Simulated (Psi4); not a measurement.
# wB97X-V/def2-TZVPPD run of As2 (SMILES [As]#[As])

Aim: the vertical electron affinity of As2 at wB97X-V/def2-TZVPPD, from 2 runs. 

Program for the calculation: Psi4 1.11.

**Experimental background.**

The values describe the free arsenic dimer and come from reference works. For the ground state, X ¹Σg⁺, the compiled equilibrium bond length is 2.103 Å [1] and the compiled harmonic frequency ωe is 429.6 cm⁻¹ [1]. Both refer to the minimum of the potential curve, so a computed bond length and harmonic frequency can be set directly beside them.

The dissociation energy is given as 3.96 eV [1], 91 kcal/mol [3] and 91.6 kcal/mol [4], the last being an old compiled value. The three agree to within 1 kcal/mol, but reference works often draw on the same measurements, so this need not be independent confirmation. The energy is that of breaking the whole triple bond, and the separated atoms have to be computed in their spin-polarised quartet ground state.

The first ionisation potential is compiled as 9.69 eV [2]. It is a difference in total energy between cation and molecule, not an orbital energy.

The enthalpy of formation of the gas from the elements is listed as 53.30 kcal/mol at 0 K [5] and 53.1 kcal/mol at 298.15 K [5]. These are old values and later evaluations are lower, so neither is a sound benchmark. The comparison would also test the description of solid arsenic, the reference state, as much as that of the molecule.

Sources

[1] a printed reference work, on molecular orbitals and spectroscopic parameters of dimers
[2] a printed reference work, on ionic radii, ionisation potentials and electron affinities
[3] a printed reference work, on polar covalent bond energies of small molecules
[4] a printed reference work, on covalent bond energies and electronegativity of elements
[5] a printed reference work, on standard thermochemical data for arsenic and barium compounds

This is context; the session makes no direct comparison.

## (1) The system as given

The species is As2 (2 atoms), meant as a singlet with charge 0. As SMILES, `[As]#[As]`. The shape is that of a PBE0-D4/def2-TZVP optimisation.

Bond lengths: As1–As2 2.089 Å.

## (2) The energy at wB97X-V/def2-TZVPPD

Contents of as2.in:

```
memory 2200 mb

molecule geom {
  0 1
  As     0.000000     0.000000     0.002480
  As     0.000000     0.000000     2.091490
  symmetry c1
}

set globals {
  puream               true
  e_convergence        1e-09
  d_convergence        1e-08
  scf_type             pk
  dft_radial_points    99
  dft_spherical_points 590
}

energy_value, wavefunction = energy('wb97x-v/def2-TZVPPD', return_wfn=True)
```

On the command line:

```
psi4 as2.in as2.out -n 1
```

as2.out:

```text
[...]
  Running in c1 symmetry.
[...]
  Nuclear repulsion =  275.859848645832244
[...]
  Multiplicity = 1
[...]
  Nalpha       = 33
  Nbeta        = 33
[...]
    Number of basis functions: 108
[...]
   @RKS iter   1: -4469.39183572754882   -4.75269e+00   3.36496e-02 ADIIS/DIIS
[...]
   @RKS iter   9: -4471.33597704170006   -5.45697e-11   9.43005e-09 DIIS
[...]
    Orbital Energies [Eh]
    ---------------------
    Doubly Occupied:
       1A   -425.691985     2A   -425.691976     3A    -53.886891
       4A    -53.886856     5A    -48.165259     6A    -48.165259
       7A    -48.165239     8A    -48.165239     9A    -48.163046
      10A    -48.163013    11A     -7.110863    12A     -7.110693
      13A     -5.170048    14A     -5.170048    15A     -5.169917
      16A     -5.169917    17A     -5.164677    18A     -5.163388
      19A     -1.767820    20A     -1.764936    21A     -1.764934
      22A     -1.763930    23A     -1.763928    24A     -1.763119
      25A     -1.763119    26A     -1.757050    27A     -1.757050
      28A     -1.752441    29A     -0.789962    30A     -0.582287
      31A     -0.368777    32A     -0.349948    33A     -0.349948
[...]
  @RKS Final Energy: -4471.33597704170006
   => Energetics <=
    Nuclear Repulsion Energy =            275.8598486458322441
    One-Electron Energy =               -6779.1589110491240717
    Two-Electron Energy =                2161.5003024887109859
    DFT Exchange-Correlation Energy =    -129.8132336299555334
    Empirical Dispersion Energy =           0.0000000000000000
    VV10 Nonlocal Energy =                  0.2760165028363940
    Total Energy =                      -4471.3359770417000618
[...]
 Multipole Moments:
 ------------------------------------------------------------------------------------
     Multipole            Electronic (a.u.)      Nuclear  (a.u.)        Total (a.u.)
 ------------------------------------------------------------------------------------
 L = 1.  Multiply by 2.5417464519 to convert [e a0] to [Debye]
 Dipole X            :         -0.0000000            0.0000000           -0.0000000
 Dipole Y            :         -0.0000000            0.0000000           -0.0000000
 Dipole Z            :         -0.0000000            0.0000000           -0.0000000
 Magnitude           :                                                    0.0000000
[...]
```

Run time: 29 s. Hardware: 1 thread of AMD EPYC 7R43 (Zen 3), shared host; peak memory 0.9 GiB.

## (3) The doublet anion

Contents of job.in:

```
memory 2200 mb

molecule {
  -1 2
  As
  As 1 2.08901
  symmetry c1
  no_reorient
  no_com
}

set {
  basis def2-TZVPPD
  reference uks
  puream true
  e_convergence 1e-09
  d_convergence 1e-08
  scf_type pk
  dft_radial_points 99
  dft_spherical_points 590
  maxiter 100
}

e, wfn = energy("wb97x-v", return_wfn=True)
```

On the command line:

```
psi4 job.in job.out -n 1
```

job.out:

```text
[...]
  Running in c1 symmetry.
[...]
  Nuclear repulsion =  275.859848645832187
[...]
  Multiplicity = 2
[...]
  Nalpha       = 34
  Nbeta        = 33
[...]
    Number of basis functions: 108
[...]
   @UKS iter   1: -4469.12871161837393   -4.48956e+00   3.46293e-02 DIIS/ADIIS
[...]
   @UKS iter  11: -4471.36090601673550   -6.36646e-12   1.72372e-09 DIIS
[...]
   @S^2 Observed:                7.576281812E-01
[...]
    Orbital Energies [Eh]
    ---------------------
    Alpha Occupied:
       1A   -425.444376     2A   -425.444367     3A    -53.640214
       4A    -53.640177     5A    -47.919133     6A    -47.919113
       7A    -47.917745     8A    -47.917725     9A    -47.916958
      10A    -47.916926    11A     -6.865184    12A     -6.865029
      13A     -4.926362    14A     -4.926230    15A     -4.921290
      16A     -4.920862    17A     -4.920738    18A     -4.919991
      19A     -1.525321    20A     -1.521041    21A     -1.518005
      22A     -1.517840    23A     -1.517126    24A     -1.517037
      25A     -1.516446    26A     -1.514872    27A     -1.510396
      28A     -1.508075    29A     -0.561679    30A     -0.365788
      31A     -0.154323    32A     -0.147387    33A     -0.131197
      34A     -0.023978
[...]
  @UKS Final Energy: -4471.36090601673550
   => Energetics <=
    Nuclear Repulsion Energy =            275.8598486458321872
    One-Electron Energy =               -6795.1877862472529159
    Two-Electron Energy =                2177.6071539453018886
    DFT Exchange-Correlation Energy =    -129.9182376139066832
    Empirical Dispersion Energy =           0.0000000000000000
    VV10 Nonlocal Energy =                  0.2781152532910221
    Total Energy =                      -4471.3609060167354983
[...]
 Multipole Moments:
 ------------------------------------------------------------------------------------
     Multipole            Electronic (a.u.)      Nuclear  (a.u.)        Total (a.u.)
 ------------------------------------------------------------------------------------
 L = 1.  Multiply by 2.5417464519 to convert [e a0] to [Debye]
 Dipole X            :          0.0000000            0.0000000            0.0000000
 Dipole Y            :         -0.0000000            0.0000000           -0.0000000
 Dipole Z            :          0.0000000           -0.0000000            0.0000000
 Magnitude           :                                                    0.0000000
[...]
```

Run time: 38 s. Hardware: 1 thread of AMD EPYC 7R43 (Zen 3), shared host; peak memory 0.9 GiB.

## (4) Outcome

Level: wB97X-V/def2-TZVPPD.

| quantity | value |
| --- | --- |
| singlet As2: total energy | -4471.33598 Eh |
| singlet As2: dipole moment | 0.00 D |
| singlet As2: HOMO energy | -9.52 eV |
| singlet As2: LUMO energy | -0.72 eV |
| singlet As2: HOMO–LUMO gap | 8.80 eV |
| doublet anion: total energy | -4471.36091 Eh |
| doublet anion: HOMO energy (highest over α and β) | -0.65 eV |
| doublet anion: LUMO energy (lowest over α and β) | 4.87 eV |
| doublet anion: ⟨S²⟩ | 0.758 |
| vertical electron affinity (to the doublet anion) | 0.678 eV |

**Reading.** At fixed nuclei the extra electron is bound by 0.68 eV (15.6 kcal/mol).
